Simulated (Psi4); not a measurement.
**SiCl2 (SMILES Cl[Si]Cl): CC2/6-31+G(d) (Cartesian functions)**

What is the energy change on altering one bond length of SiCl2 at CC2/6-31+G* (Cartesian functions)? 

The results are computed with Psi4 1.11.

2 further runs of the same task are left out: 2 set aside as unsound or not needed.

**Experimental background.**

Dichlorosilylene is a bent triatomic molecule with a singlet ground state, ¹A₁. The properties below are for the gas and are quoted from reference works.

Spectroscopy gives a ground-state Si–Cl bond length r₀ of 2.068 Å and a Cl–Si–Cl angle of 101.5° [4]. The r₀ length includes zero-point motion and should exceed the equilibrium length of a static calculation by a few thousandths of an ångström. The symmetric stretch ν₁ lies at 521.6 cm⁻¹ and the bend ν₂ at 200.6 cm⁻¹ [4].

The origin T₀₀ of the transition from the ground state to the excited ¹B₁ state is at 30013.5 cm⁻¹ [4], about 3.7 eV. In the excited state the bond shortens to 2.032 Å and the angle opens to 123.4° [4]. Because the angle changes by 21.9°, a vertical excitation energy calculated at the ground-state geometry lies above T₀₀; the closer counterpart is the energy difference between the two relaxed states, corrected for their zero-point energies. Laser-induced fluorescence detects the molecule in silicon chloride or chlorine plasmas with excitation at 320 nm [5]. That photon energy is about 0.15 eV above the origin, so the wavelength does not mark the origin itself.

For the standard enthalpy of formation of the gas, one compilation lists −171 ± 3 kJ/mol from mass spectrometry, −167 kJ/mol from tensimetric work and −163 ± 2 kJ/mol from flow, static and equilibrium measurements [1]. Other compiled values are −169 ± 3 kJ/mol at 298 K [3] and −165.64 kJ/mol [2]. These values span 8 kJ/mol, and the stated error ranges of the two extremes do not overlap. They can expose a gross error in a calculated enthalpy but are not a fine test.

Sources

[1] a printed reference work, on structures and heats of formation of silylenes
[2] a printed reference work, on thermochemical and exergy tables of inorganic chemicals
[3] a printed reference work, on enthalpies of formation of free radicals
[4] a printed reference work, on spectroscopy of triatomic heavy carbene analogs
[5] a printed reference work, on laser-induced fluorescence detection of plasma species

This is context; the session makes no direct comparison.

## 1. Starting point

SiCl2 has 3 atoms, charge 0, and is taken as a singlet. As SMILES, `Cl[Si]Cl`. The shape is that of a PBE0-D4/def2-TZVP optimisation.

Bond lengths: Cl1–Si2 2.077 Å, Si2–Cl3 2.077 Å. Angles: Cl1–Si2–Cl3 101.3°.

## 2. The energy at CC2/6-31+G(d) (Cartesian functions)

File cl2si.xyz:

```xyz
3
Cl2Si
Cl     0.293800     1.603800     0.338000
Si    -0.770100    -0.010400    -0.422000
Cl     0.476300    -1.593400     0.084000
```

File cl2si.py:

```python
import psi4

psi4.set_memory(1600000000)
psi4.set_num_threads(1)
psi4.core.set_output_file('output.dat', False)

with open('cl2si.xyz') as f:
    atoms = ''.join(f.readlines()[2:])
m = psi4.geometry('0 1\n' + atoms + '')

psi4.set_options({
    'basis': '6-31+G*',
    'scf_type': 'pk',
    'freeze_core': True,
})

energy_value = psi4.energy("cc2")
print(f'cc2 energy: {energy_value:.10f} Eh')
```

Started as:

```
$ python cl2si.py
```

output.dat:

```text
[...]
  Running in cs symmetry.
[...]
  Nuclear repulsion =  168.862006344462941
[...]
  Multiplicity = 1
[...]
  Nalpha       = 24
  Nbeta        = 24
[...]
    Number of basis functions: 69
[...]
   @RHF iter   1: -1207.92138046966352   -4.05438e-01   3.35392e-03 DIIS/ADIIS
[...]
   @RHF iter  10: -1207.94492582156408   -5.91172e-12   6.18596e-09 DIIS
[...]
    Orbital Energies [Eh]
    ---------------------
    Doubly Occupied:
       1Ap  -104.834146     2Ap  -104.834133     3Ap   -68.883557
       4Ap   -10.570046     5Ap   -10.570030     6Ap    -8.038597
       7Ap    -8.038583     1App   -8.036485     2App   -8.036472
       8Ap    -8.036017     9Ap    -8.036003    10Ap    -6.231343
      11Ap    -4.332415     3App   -4.332124    12Ap    -4.330694
      13Ap    -1.132919    14Ap    -1.099891    15Ap    -0.682441
      16Ap    -0.557140    17Ap    -0.523454     4App   -0.510402
       5App   -0.477090    18Ap    -0.462806    19Ap    -0.381543
[...]
  @RHF Final Energy: -1207.94492582156408
   => Energetics <=
    Nuclear Repulsion Energy =            168.8620063444629409
    One-Electron Energy =               -2007.6772012492697286
    Two-Electron Energy =                 630.8702690832426470
    Total Energy =                      -1207.9449258215640839
[...]
 Multipole Moments:
 ------------------------------------------------------------------------------------
     Multipole            Electronic (a.u.)      Nuclear  (a.u.)        Total (a.u.)
 ------------------------------------------------------------------------------------
 L = 1.  Multiply by 2.5417464519 to convert [e a0] to [Debye]
 Dipole X            :          0.0976445           -0.7095860           -0.6119416
 Dipole Y            :          0.0013394           -0.0084433           -0.0071038
 Dipole Z            :          0.0000000            0.0000000            0.0000000
 Magnitude           :                                                    0.6119828
[...]
      * MP2 total energy                      = -1208.275569131610155
[...]
```

On the terminal:

```text
cc2 energy: -1208.2794408603 Eh
```

Run time: 5.4 s. Hardware: 1 thread of Intel Xeon 6975P-C (Granite Rapids), shared host; peak memory 0.24 GiB.

## 3. The distorted shape

File cl2si.dat:

```
memory 1.6 GB

molecule molecule1 {
  Cl     0.400181     1.765207     0.413994
  Si    -0.770100    -0.010400    -0.422000
  Cl     0.476300    -1.593400     0.084000
}

set {
  basis       6-31+G*
  scf_type    pk
  freeze_core true
}

energy('cc2')
```

Started as:

```
$ psi4 cl2si.dat cl2si.out -n 1
```

cl2si.out:

```text
[...]
  Running in cs symmetry.
[...]
  Nuclear repulsion =  161.049433853086896
[...]
  Multiplicity = 1
[...]
  Nalpha       = 24
  Nbeta        = 24
[...]
    Number of basis functions: 69
[...]
   @RHF iter   1: -1207.90426455632883   -5.73645e-01   3.84925e-03 DIIS/ADIIS
[...]
   @RHF iter  11: -1207.93617409122248   -8.18545e-12   7.10953e-09 DIIS
[...]
    Orbital Energies [Eh]
    ---------------------
    Doubly Occupied:
       1Ap  -104.847841     2Ap  -104.813921     3Ap   -68.906901
       4Ap   -10.583362     5Ap   -10.546527     6Ap    -8.051896
       1App   -8.049763     7Ap    -8.049303     8Ap    -8.015000
       2App   -8.013055     9Ap    -8.012704    10Ap    -6.251986
       3App   -4.352381    11Ap    -4.352267    12Ap    -4.350744
      13Ap    -1.130742    14Ap    -1.068510    15Ap    -0.680202
      16Ap    -0.539472    17Ap    -0.513519     4App   -0.508394
       5App   -0.457486    18Ap    -0.450864    19Ap    -0.394002
[...]
  @RHF Final Energy: -1207.93617409122248
   => Energetics <=
    Nuclear Repulsion Energy =            161.0494338530868959
    One-Electron Energy =               -1992.0895358920040508
    Two-Electron Energy =                 623.1039279476946149
    Total Energy =                      -1207.9361740912227106
[...]
 Multipole Moments:
 ------------------------------------------------------------------------------------
     Multipole            Electronic (a.u.)      Nuclear  (a.u.)        Total (a.u.)
 ------------------------------------------------------------------------------------
 L = 1.  Multiply by 2.5417464519 to convert [e a0] to [Debye]
 Dipole X            :         -0.2201228           -0.7445461           -0.9646689
 Dipole Y            :         -0.4874593           -0.0521228           -0.5395820
 Dipole Z            :          0.0000000            0.0000000            0.0000000
 Magnitude           :                                                    1.1053212
[...]
      * MP2 total energy                      = -1208.266146845472576
[...]
```

Run time: 5.1 s. Hardware: 1 thread of Intel Xeon 6975P-C (Granite Rapids), shared host; peak memory 0.24 GiB.

## 4. Outcome

Level: CC2/6-31+G* (Cartesian functions), 15 core orbitals frozen.

| quantity | value |
| --- | --- |
| first shape: ground-state or mean-field energy | -1208.27944 Eh |
| first shape: HOMO energy (Hartree–Fock orbitals) | -10.38 eV |
| first shape: LUMO energy (Hartree–Fock orbitals) | -0.09 eV |
| first shape: HOMO–LUMO gap (Hartree–Fock orbitals) | 10.29 eV |
| first shape: correlation energy (15 core orbitals frozen) | -334.5 mEh |
| first shape: T1 diagnostic | 0.016 |
| distorted shape: ground-state or mean-field energy | -1208.27068 Eh |
| distorted shape: HOMO energy (Hartree–Fock orbitals) | -10.72 eV |
| distorted shape: LUMO energy (Hartree–Fock orbitals) | -0.48 eV |
| distorted shape: HOMO–LUMO gap (Hartree–Fock orbitals) | 10.24 eV |
| distorted shape: correlation energy (15 core orbitals frozen) | -334.5 mEh |
| distorted shape: T1 diagnostic | 0.019 |
| energy change with the Cl1–Si2 bond stretched from 2.077 to 2.285 Å | 0.239 eV |

**Reading.** With the Cl1–Si2 bond stretched from 2.077 to 2.285 Å the energy rises by 0.24 eV (5.5 kcal/mol). The first shape isn't relaxed at this level, so the change isn't measured from a minimum.
